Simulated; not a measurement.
**Ca (fcc): from the first guess to the electronic structure**

Task: find the zero-pressure cell of Ca (fcc) and describe its electrons. Whether the element takes this structure at low temperature is a separate question.

Program: an electronic-structure code. Level of theory: DFT PBE, scalar-relativistic, plane waves, PAW. These are calculated values, not measurements.

**The experiment to reproduce.**

Calcium at room temperature and ambient pressure is a face-centred cubic metal, space group $Fm\bar{3}m$, with one atom in the primitive cell. On heating it transforms to a body-centred cubic phase; the transition is listed at $720\ \mathrm{K}$ with an enthalpy of $0.92\ \mathrm{kJ/mol}$ [12]. The data below are for the bulk solid and come from reference works, so small differences between them are not a fine test of a calculation.

The cubic cell edge is $5.582\ \text{Å}$ at $293\ \mathrm{K}$ [5], and the same figure is given for room temperature [7]. Another compilation has $10.52$ bohr [6], about $0.3\,\%$ smaller. Thermal expansion makes the room-temperature edge larger than the low-temperature one by roughly $0.5\,\%$, which exceeds the difference between these entries. Listed densities are $1550\ \mathrm{kg/m^3}$ at $293\ \mathrm{K}$ [10], $1.54\ \mathrm{g/cm^3}$ [11] and a rounded $1.5\ \mathrm{g/cm^3}$ [9]. The first is about $1\,\%$ above the density implied by the $5.582\ \text{Å}$ cell.

The bulk modulus is tabulated as $15.2\ \mathrm{GPa}$ [6], an older value that is on the low side. An observed compressibility of $57\times10^{-13}\ \mathrm{cm^2/dyn}$ [13] corresponds to a stiffer solid, with a modulus of about $18\ \mathrm{GPa}$.

Zone-boundary phonon frequencies at $295\ \mathrm{K}$ are, at X, $3.63 \pm 0.06\ \mathrm{THz}$ for the transverse and $4.52 \pm 0.08\ \mathrm{THz}$ for the longitudinal mode [1]. At L they are $2.36 \pm 0.06\ \mathrm{THz}$ and $4.61 \pm 0.08\ \mathrm{THz}$ respectively [1]. The transverse modes are doubly degenerate at both points. A second experiment in the same compilation puts the longitudinal mode at X higher by roughly a tenth [1], well outside the quoted uncertainty. Debye temperatures of $230\ \mathrm{K}$ [16] and $226\ \mathrm{K}$ [17] are both old tabulated values.

The enthalpy of sublimation to the atomic gas is $42.48\ \mathrm{kcal/mol}$ at $0\ \mathrm{K}$ and $42.6\ \mathrm{kcal/mol}$ at $298.15\ \mathrm{K}$ [2]. Other compilations give $177.8 \pm 0.8\ \mathrm{kJ/mol}$ at $298.15\ \mathrm{K}$ [4] and $178.2\ \mathrm{kJ/mol}$ [8, 14], in agreement within that uncertainty. Values listed as cohesive energies are $42.5\ \mathrm{kcal/mol}$ [15] and $0.134\ \mathrm{Ry}$ per atom [6], the latter about $1\,\%$ lower. For comparison with a calculated cohesive energy, the $0\ \mathrm{K}$ enthalpy is the appropriate choice of the two sublimation values from [2], since it contains no thermal contribution.

The standard entropy at $298.15\ \mathrm{K}$ is $41.6 \pm 0.4\ \mathrm{J/(K\,mol)}$ [3, 4]; a further entry, $9.90\ \mathrm{cal/(K\,mol)}$ [2], lies within that uncertainty. The heat capacity $C_p$ at the same temperature is listed as $6.05\ \mathrm{cal/(K\,mol)}$ [2] and $25.31\ \mathrm{J/(K\,mol)}$ [10]. These two entries are equivalent; both are older figures, a few per cent below the now usual value of roughly $26\ \mathrm{J/(K\,mol)}$.

Sources

[1] a printed reference work, on phonon frequencies and Debye temperatures of simple metals
[2] a printed reference work, on thermochemical properties of cadmium and calcium compounds
[3] a printed reference work, on key thermochemical values and lattice energies of salts
[4] a printed reference work, on key thermodynamic values of elements and compounds
[5] a printed reference work, on physical constants and crystal properties of elements
[6] a printed reference work, on bonding types and cohesion in crystals
[7] a printed reference work, on close-packed crystal structures of the elements
[8] a printed reference work, on standard thermodynamic data of inorganic and small organic substances
[9] a printed reference work, on evaporation and deposition data for thin film materials
[10] a printed reference work, on physical and chemical data of caesium and calcium
[11] a printed reference work, on battery electrode materials, theoretical capacity and cell voltage
[12] a printed reference work, on ionic radii and phase change enthalpies of substances
[13] a printed reference work, on pseudopotential theory of cohesion in simple metals
[14] a printed reference work, on atomization energies and heats of formation in teaching
[15] a printed reference work, on crystal bonding, cohesive energies and elasticity of elements
[16] a printed reference work, on appendix tables for X-ray diffraction analysis
[17] a printed reference work, on kinetic theory and specific heats of gases and solids

Compared below:

From a printed reference work (data compilation), for a bulk crystal of Ca at 293.15 K: lattice constant a 5.582 Å.

The runs below try to reproduce these values; the comparison stands at the end.

## Step 1: The structure to begin with

Symmetry: Fm-3m, No. 225, cubic system. The conventional cell has a = 5.580 Å, b = 5.580 Å, c = 5.580 Å, α = 90.00°, β = 90.00°, γ = 90.00°. Around Ca (site symmetry m-3m) lie 12 Ca at 3.95 Å.

Coordinates:

```xyz
1
Lattice="0.0000 2.7900 2.7900 2.7900 0.0000 2.7900 2.7900 2.7900 0.0000" Properties=species:S:1:pos:R:3 pbc="T T T"
Ca    0.0000    0.0000    0.0000
```

## Step 2: The first run

Contents of input.yaml:

```yaml
crystal:
  lattice:
    - [0.0, 2.79, 2.79]
    - [2.79, 0.0, 2.79]
    - [2.79, 2.79, 0.0]
  atoms:
    - { symbol: Ca, position: [0.0, 0.0, 0.0] }
basis:
  ecutwfc: 420
  ecutrho_ratio: 4
kpoints:
  mp_grid: { grid: [14, 14, 14] }
hamiltonian:
  xc: pbe
scf:
  occupations: { method: gaussian, width: 0.05 }
output:
  forces: true
  stress: true
  eigenvalues: true
```

The log of the run, shortened:

```text
Warning: RAYON_NUM_THREADS=8 ignored (pool sized by the plan → 8); use --threads N
[...]
Pseudopotentials: kind: paw
Pseudopotential: Ca, paw, valence charge 10, recommended cutoff 420 eV (normal), Ca.paw
Functional definition: PBE
[...]
Crystal: 1 atoms, lattice volume = 43.435 Å³
Basis set: ecut = 420 eV, 869 PW (Γ), exchange–correlation on 54×54×54 points (8 copies of the dense FFT grid, shifted against one another)
Bands: 9, of which v1, the nominal top of the filled ones, is band 5 counted from 1 (4 counted from 0)
Symmetry: 48 space group operations
Space group: Fm-3m (ITA 225), of the structure as read, at distance tolerance 3.5e-5 Å
k-points: 104 of 2744
[...]
SCF iter   1: F=—  HF=-1816.858906 eV  |F-HF|=—  |Δ(HF+E_count)|=         —  Δρ=8.48e-4  dr2=4.27e-4  ethr=1.77e-3  ⟨swp⟩=6.0  Hψ=7767  notcnv=0
[...]
SCF iter   6: F=-1816.859131 eV  HF=-1816.859131 eV  |F-HF|=1.92e-8  |Δ(HF+E_count)|=   1.05e-7  Δρ=5.64e-6  dr2=3.04e-8  ethr=1.00e-9  ⟨swp⟩=4.9  Hψ=4531  notcnv=0
[...]
SCF converged after 6 iterations
Free energy (F): -1816.859131 eV
[...]
E sigma→0 (E₀):  -1816.858121 eV
Entropy (-TS):   -0.002020 eV (-2.020 meV/atom)
Fermi energy:    4.731642 eV
[...]
--- Forces (eV/Å), atoms counted from 1 ---
  atom   1  Ca     0.00000000     0.00000000    -0.00000000
[...]
--- Stress (GPa, compression-positive) ---
       -0.474643       0.000000      -0.000000
       -0.000000      -0.474643       0.000000
       -0.000000       0.000000      -0.474643
  P = ⅓ Tr σ = -0.4746 GPa (-4.746 kbar)
--- Band table (eV; the first three rows and the last of 104) ---
  k-point 0: bands = ["-37.3553", "-18.2743", "-18.2743", "-18.2743", "0.7748", "7.0386", "7.0386", "7.0386", "8.0693"]
[...]
```

Run time: 0.45 s. Hardware: 8 threads of an x86-64 CPU, shared host; peak memory 0.34 GiB.

Result: volume 43.435 Å³/atom, pressure -0.47 GPa, no gap.

## Step 3: Volume 43.262 Å³/atom

input.yaml: that of step 2 with these lines changed.

```diff
@@ -2,5 +2,5 @@
   lattice:
-    - [0.0, 2.79, 2.79]
-    - [2.79, 0.0, 2.79]
-    - [2.79, 2.79, 0.0]
+    - [0.0, 2.7862750289, 2.7862750289]
+    - [2.7862750289, 0.0, 2.7862750289]
+    - [2.7862750289, 2.7862750289, 0.0]
   atoms:
```

The log of the run, shortened:

```text
Warning: RAYON_NUM_THREADS=8 ignored (pool sized by the plan → 8); use --threads N
[...]
Pseudopotentials: kind: paw
Pseudopotential: Ca, paw, valence charge 10, recommended cutoff 420 eV (normal), Ca.paw
Functional definition: PBE
[...]
Crystal: 1 atoms, lattice volume = 43.262 Å³
Basis set: ecut = 420 eV, 869 PW (Γ), exchange–correlation on 54×54×54 points (8 copies of the dense FFT grid, shifted against one another)
Bands: 9, of which v1, the nominal top of the filled ones, is band 5 counted from 1 (4 counted from 0)
Symmetry: 48 space group operations
Space group: Fm-3m (ITA 225), of the structure as read, at distance tolerance 3.5e-5 Å
k-points: 104 of 2744
[...]
SCF iter   1: F=—  HF=-1816.859434 eV  |F-HF|=—  |Δ(HF+E_count)|=         —  Δρ=8.38e-4  dr2=4.06e-4  ethr=1.77e-3  ⟨swp⟩=6.1  Hψ=7781  notcnv=0
[...]
SCF iter   6: F=-1816.859611 eV  HF=-1816.859611 eV  |F-HF|=1.49e-8  |Δ(HF+E_count)|=   8.26e-8  Δρ=5.02e-6  dr2=2.31e-8  ethr=1.00e-9  ⟨swp⟩=4.8  Hψ=4393  notcnv=0
[...]
SCF converged after 6 iterations
Free energy (F): -1816.859611 eV
[...]
E sigma→0 (E₀):  -1816.858597 eV
Entropy (-TS):   -0.002029 eV (-2.029 meV/atom)
Fermi energy:    4.758511 eV
[...]
--- Forces (eV/Å), atoms counted from 1 ---
  atom   1  Ca     0.00000000     0.00000000     0.00000000
[...]
--- Stress (GPa, compression-positive) ---
       -0.411594      -0.000000      -0.000000
        0.000000      -0.411594       0.000000
        0.000000      -0.000000      -0.411594
  P = ⅓ Tr σ = -0.4116 GPa (-4.116 kbar)
--- Band table (eV; the first three rows and the last of 104) ---
  k-point 0: bands = ["-37.3184", "-18.2370", "-18.2370", "-18.2370", "0.7949", "7.0714", "7.0714", "7.0714", "8.1071"]
[...]
```

Run time: 0.48 s. Hardware: 8 threads of an x86-64 CPU, shared host; peak memory 0.34 GiB.

Read off: volume 43.262 Å³/atom, pressure -0.41 GPa, no gap.

## Step 4: Next volume: 42.213 Å³/atom

input.yaml: that of step 3 with these lines changed.

```diff
@@ -2,5 +2,5 @@
   lattice:
-    - [0.0, 2.7862750289, 2.7862750289]
-    - [2.7862750289, 0.0, 2.7862750289]
-    - [2.7862750289, 2.7862750289, 0.0]
+    - [0.0, 2.7635895288, 2.7635895288]
+    - [2.7635895288, 0.0, 2.7635895288]
+    - [2.7635895288, 2.7635895288, 0.0]
   atoms:
```

The log of the run, shortened:

```text
Warning: RAYON_NUM_THREADS=8 ignored (pool sized by the plan → 8); use --threads N
[...]
Pseudopotentials: kind: paw
Pseudopotential: Ca, paw, valence charge 10, recommended cutoff 420 eV (normal), Ca.paw
Functional definition: PBE
[...]
Crystal: 1 atoms, lattice volume = 42.213 Å³
Basis set: ecut = 420 eV, 869 PW (Γ), exchange–correlation on 54×54×54 points (8 copies of the dense FFT grid, shifted against one another)
Bands: 9, of which v1, the nominal top of the filled ones, is band 5 counted from 1 (4 counted from 0)
Symmetry: 48 space group operations
Space group: Fm-3m (ITA 225), of the structure as read, at distance tolerance 3.5e-5 Å
k-points: 104 of 2744
[...]
SCF iter   1: F=—  HF=-1816.860866 eV  |F-HF|=—  |Δ(HF+E_count)|=         —  Δρ=8.30e-4  dr2=3.42e-4  ethr=1.77e-3  ⟨swp⟩=5.9  Hψ=7734  notcnv=0
[...]
SCF iter   6: F=-1816.861004 eV  HF=-1816.861004 eV  |F-HF|=1.07e-8  |Δ(HF+E_count)|=   5.55e-8  Δρ=4.28e-6  dr2=1.38e-8  ethr=1.00e-9  ⟨swp⟩=4.2  Hψ=4080  notcnv=0
[...]
SCF converged after 6 iterations
Free energy (F): -1816.861004 eV
[...]
E sigma→0 (E₀):  -1816.859972 eV
Entropy (-TS):   -0.002064 eV (-2.064 meV/atom)
Fermi energy:    4.925421 eV
[...]
--- Forces (eV/Å), atoms counted from 1 ---
  atom   1  Ca     0.00000000     0.00000000    -0.00000000
[...]
--- Stress (GPa, compression-positive) ---
       -0.007036      -0.000000       0.000000
       -0.000000      -0.007036       0.000000
        0.000000       0.000000      -0.007036
  P = ⅓ Tr σ = -0.0070 GPa (-0.070 kbar)
--- Band table (eV; the first three rows and the last of 104) ---
  k-point 0: bands = ["-37.0912", "-18.0072", "-18.0072", "-18.0072", "0.9202", "7.2742", "7.2742", "7.2742", "8.3407"]
[...]
```

It took 0.41 s on 8 threads of an x86-64 CPU, shared host; peak memory 0.35 GiB.

Read off: volume 42.213 Å³/atom, pressure -0.01 GPa, no gap.

## Step 5: The way to zero pressure

| step | level | mesh | relaxed | volume (Å³/atom) | pressure (GPa) |
| --- | --- | --- | --- | --- | --- |
| 2 | PBE | 14×14×14 | nothing | 43.435 | -0.47 |
| 3 | PBE | 14×14×14 | nothing | 43.262 | -0.41 |
| 4 | PBE | 14×14×14 | nothing | 42.213 | -0.01 |

The cell before and after:

| cell as typed | before | after | change |
| --- | --- | --- | --- |
| a (Å) | 3.946 | 3.908 | -0.9 % |
| b (Å) | 3.946 | 3.908 | -0.9 % |
| c (Å) | 3.946 | 3.908 | -0.9 % |
| volume (Å³/atom) | 43.435 | 42.213 | -2.8 % |
| shortest distance (Å) | 3.946 | 3.908 | -0.9 % |
| space group | Fm-3m | Fm-3m | same |

## Step 6: A single point with the electronic structure

input.yaml: that of step 4 with these lines changed.

```diff
@@ -12,2 +12,7 @@
   mp_grid: { grid: [14, 14, 14] }
+  band_path:
+    path:
+      - [[0.0, 0.0, 0.0], [0.5, 0.0, 0.5], [0.625, 0.25, 0.625]]
+      - [[0.375, 0.375, 0.75], [0.0, 0.0, 0.0], [0.5, 0.5, 0.5], [0.5, 0.25, 0.75], [0.5, 0.0, 0.5]]
+    npoints: 14
 hamiltonian:
@@ -16,2 +21,3 @@
   occupations: { method: gaussian, width: 0.05 }
+  n_extra_bands: 10
 output:
@@ -20 +26,4 @@
   eigenvalues: true
+  populations: true
+  dos: { projected: true, de: 0.02, nscf_kmesh: { grid: [21, 21, 21] } }
+  bader: false
```

The log of the run:

```text
Warning: RAYON_NUM_THREADS=8 ignored (pool sized by the plan → 8); use --threads N
scf.n_extra_bands = 10 over 5 filled bands (N_el = 10.0): the run solves 15 bands
Engine: dft, x86_64-unknown-linux-gnu
Pseudopotentials: kind: paw
Pseudopotential: Ca, paw, valence charge 10, recommended cutoff 420 eV (normal), Ca.paw
Functional definition: PBE
  parameter kappa = 0.804
  parameter beta = 0.06672455060314922
  exchange = pbe_x(kappa = kappa, mu = beta*pi^2/3)
  correlation = pbe_c(beta = beta)
Crystal: 1 atoms, lattice volume = 42.213 Å³
Basis set: ecut = 420 eV, 869 PW (Γ), exchange–correlation on 54×54×54 points (8 copies of the dense FFT grid, shifted against one another)
Bands: 15, of which v1, the nominal top of the filled ones, is band 5 counted from 1 (4 counted from 0)
Symmetry: 48 space group operations
Space group: Fm-3m (ITA 225), of the structure as read, at distance tolerance 3.5e-5 Å
k-points: 104 of 2744
Non-local potential: Ca, projectors of the file, l = 0: 3, l = 1: 2, l = 2: 2
PAW form: soft (Blöchl's): semilocal exchange-correlation on the pseudo side does not see the compensation charge
PAW one-centre angular grid: Ca, 110 points (default); XC on 64 Gauss nodes
Initial density: superposition of atomic densities (neutral atoms: chi_scale 0, normalization atom), corrected by the library's trained network
Initial wavefunctions: pseudopotential atomic-orbital guess
Functional: x = pbe(κ = 0.804, μ = 0.2195149727645171), c = pbe(β = 0.06672455060314922)
SCF iter   1: F=—  HF=-1816.860990 eV  |F-HF|=—  |Δ(HF+E_count)|=         —  Δρ=8.57e-4  dr2=3.75e-4  ethr=1.77e-3  ⟨swp⟩=6.9  Hψ=11520  notcnv=0  defer=58
preconditioner: auto → none  [metal: Δε(μ)=0.046 eV  Ē_g=7.232 eV  σ=0.050 eV  W_gap=0.44  n_scr=8 (ndim 8)  ℏωp=8.1 eV  f_vac=0.000  D(μ)=1.65/eV (n_scr^D=14)  sad-step TF]
SCF iter   2: F=—  HF=-1816.860943 eV  |F-HF|=—  |Δ(HF+E_count)|=   4.73e-5  Δρ=5.12e-4  dr2=1.23e-4  ethr=3.75e-6  ⟨swp⟩=2.1  Hψ=2801  notcnv=0  defer=154
SCF iter   3: F=—  HF=-1816.861010 eV  |F-HF|=—  |Δ(HF+E_count)|=   6.77e-5  Δρ=1.88e-4  dr2=2.04e-5  ethr=1.23e-6  ⟨swp⟩=1.9  Hψ=1348  notcnv=0  defer=154
SCF iter   4: F=—  HF=-1816.861004 eV  |F-HF|=—  |Δ(HF+E_count)|=   6.29e-6  Δρ=6.34e-5  dr2=1.79e-6  ethr=2.04e-7  ⟨swp⟩=2.3  Hψ=1754  notcnv=0  defer=154
iter 5 did not close the SCF: its close was put off for the readings that it lacked (scf_convergence_deferred on its scf_iter line)
SCF iter   5: F=-1816.861004 eV  HF=-1816.861004 eV  |F-HF|=3.75e-8  |Δ(HF+E_count)|=   4.46e-7  Δρ=9.75e-6  dr2=5.23e-8  ethr=1.79e-8  ⟨swp⟩=2.0  Hψ=1768  notcnv=0  defer=154
SCF iter   6: F=-1816.861004 eV  HF=-1816.861004 eV  |F-HF|=4.35e-9  |Δ(HF+E_count)|=   1.51e-8  Δρ=3.08e-6  dr2=4.81e-9  ethr=5.23e-10  ⟨swp⟩=6.1  Hψ=7267  notcnv=0
SCF 1 converged in 6 iterations: F = -1816.861004 eV  dr2 = 4.81e-9
NSCF: frozen V_eff on 86 k-points
NSCF: frozen V_eff on 286 k-points
SCF converged after 6 iterations
Free energy (F): -1816.861004 eV
Harris-Foulkes:  -1816.861004 eV  (|F-HF|=4.35e-9)
Internal energy: -1816.858940 eV  (E = F + TS)
E sigma→0 (E₀):  -1816.859972 eV
Entropy (-TS):   -0.002064 eV (-2.064 meV/atom)
Fermi energy:    4.925439 eV
--- Per-component energies (eV) ---
  E_band       = -175.325659
  E_kinetic    = 275.483572
  E_local      = -848.649142  (includes V_loc(G=0)·N_el)
  E_nonlocal   = 63.652442
  E_hartree    = 284.012003
  E_xc         = -135.883403
  E_vxc        = -169.368780  (∫ρ·V_xc dr)
  E_paw        = -858.240376  (= ΣΔE_a)
  E_vpaw       = -64.465462  (= ΣTr[D̂ρ^β])
  E_aug_tail   = -0.000006  (compensation charges beyond the density's cutoff)
  E_ewald      = -597.234030
  E_smearing   = -0.002064  (= −TS)
  E_closure    = 0.000000  (closes the sum)
  Σ components = -1816.861004   (vs F -1816.861004, Δ=0.00e0)
--- Forces (eV/Å), atoms counted from 1 ---
  atom   1  Ca     0.00000000     0.00000000     0.00000000
  max |Σ_I F_I| component: 7.40e-32 eV/Å
--- Stress (GPa, compression-positive) ---
       -0.007020      -0.000000      -0.000000
       -0.000000      -0.007020       0.000000
        0.000000      -0.000000      -0.007020
  P = ⅓ Tr σ = -0.0070 GPa (-0.070 kbar)
--- Band table (eV; the first three rows and the last of 104) ---
  k-point 0: bands = ["-37.0911", "-18.0071", "-18.0071", "-18.0071", "0.9202", "7.2743", "7.2743", "7.2743", "8.3407", "8.3407", "14.0274", "16.0319", "16.0319", "16.0319", "18.1905"]
  k-point 1: bands = ["-37.0904", "-18.0140", "-18.0081", "-18.0081", "1.0074", "7.1795", "7.3078", "7.3078", "8.3112", "8.3112", "14.1355", "15.3369", "16.0981", "16.0981", "18.4014"]
  k-point 2: bands = ["-37.0886", "-18.0333", "-18.0107", "-18.0107", "1.2647", "6.9235", "7.3842", "7.3842", "8.2579", "8.2579", "13.9843", "14.5606", "16.2440", "16.2440", "17.9134"]
  k-point 103: bands = ["-37.0731", "-18.1059", "-18.0883", "-18.0586", "5.0941", "5.5986", "5.6793", "7.5843", "9.2087", "9.9514", "10.2068", "10.3451", "11.7526", "17.4616", "18.1851"]
--- Löwdin populations: 1 site ---
  site symbol       q [e]
     0     Ca      9.4973
  spilling = 0.050269 (of n_electrons = 10.000000)
```

It took 1.2 s on 8 threads of an x86-64 CPU, shared host; peak memory 0.38 GiB.

This gives: volume 42.213 Å³/atom, pressure -0.01 GPa, metallic.

Band energies at the corners of the path (eV from the Fermi level), the three nearest on each side:

| point | filled | empty |
| --- | --- | --- |
| Γ | -4.00 | 2.35 2.35 2.35 |
| X | -0.44 | 0.59 0.98 4.09 |
| U |  | 0.04 0.43 0.84 |
| K |  | 0.04 0.43 0.84 |
| L | -0.97 -0.15 | 2.23 2.23 4.10 |
| W |  | 0.21 0.71 0.71 |

Where fewer filled levels are listed, the next ones belong to bands that lie wholly more than 9 eV under the Fermi level.

Bands that cross the Fermi level on the path (counted from 0), with the number of crossings: 4: 4, 5: 2.

States per cell in windows of 1 eV (zero at the Fermi level), total and by projection:

| from | to | total | Ca 4s |
| --- | --- | --- | --- |
| -7 | -6 | 0.00 | 0.00 |
| -6 | -5 | 0.00 | 0.00 |
| -5 | -4 | 0.00 | 0.00 |
| -4 | -3 | 0.16 | 0.15 |
| -3 | -2 | 0.34 | 0.33 |
| -2 | -1 | 0.55 | 0.49 |
| -1 | 0 | 0.89 | 0.50 |
| 0 | 1 | 1.79 | 0.10 |
| 1 | 2 | 1.65 | 0.01 |
| 2 | 3 | 2.19 | 0.02 |
| 3 | 4 | 2.37 | 0.01 |
| 4 | 5 | 2.12 | 0.11 |
| 5 | 6 | 1.19 | 0.16 |

The projection uses the shells of the potentials' files: it has no valence p orbitals on Ca, nor d on Ca, so such weight is missing from the shares.

## Step 7: Results

| quantity | value |
| --- | --- |
| space group | Fm-3m (No. 225) |
| conventional cell | a = 5.527 Å, b = 5.527 Å, c = 5.527 Å, α = 90.00°, β = 90.00°, γ = 90.00° |
| volume | 42.213 Å³/atom |
| pressure | -0.01 GPa |
| gap | none (metal) |
| states at the Fermi level | 1.7 per eV per cell |

In words: Over the 3 runs shown the cell moved from 43.44 to 42.21 Å³/atom, a change of -2.8 %, where the pressure is zero within 0.01 GPa. Bands cross the Fermi level, so it is a metal at this level. Measured lattice constant a of Ca: 5.582 Å (293.15 K; a printed reference work (data compilation)). This calculation gives 5.527 Å (-1.0 %). The calculation is for 0 K without zero-point motion.
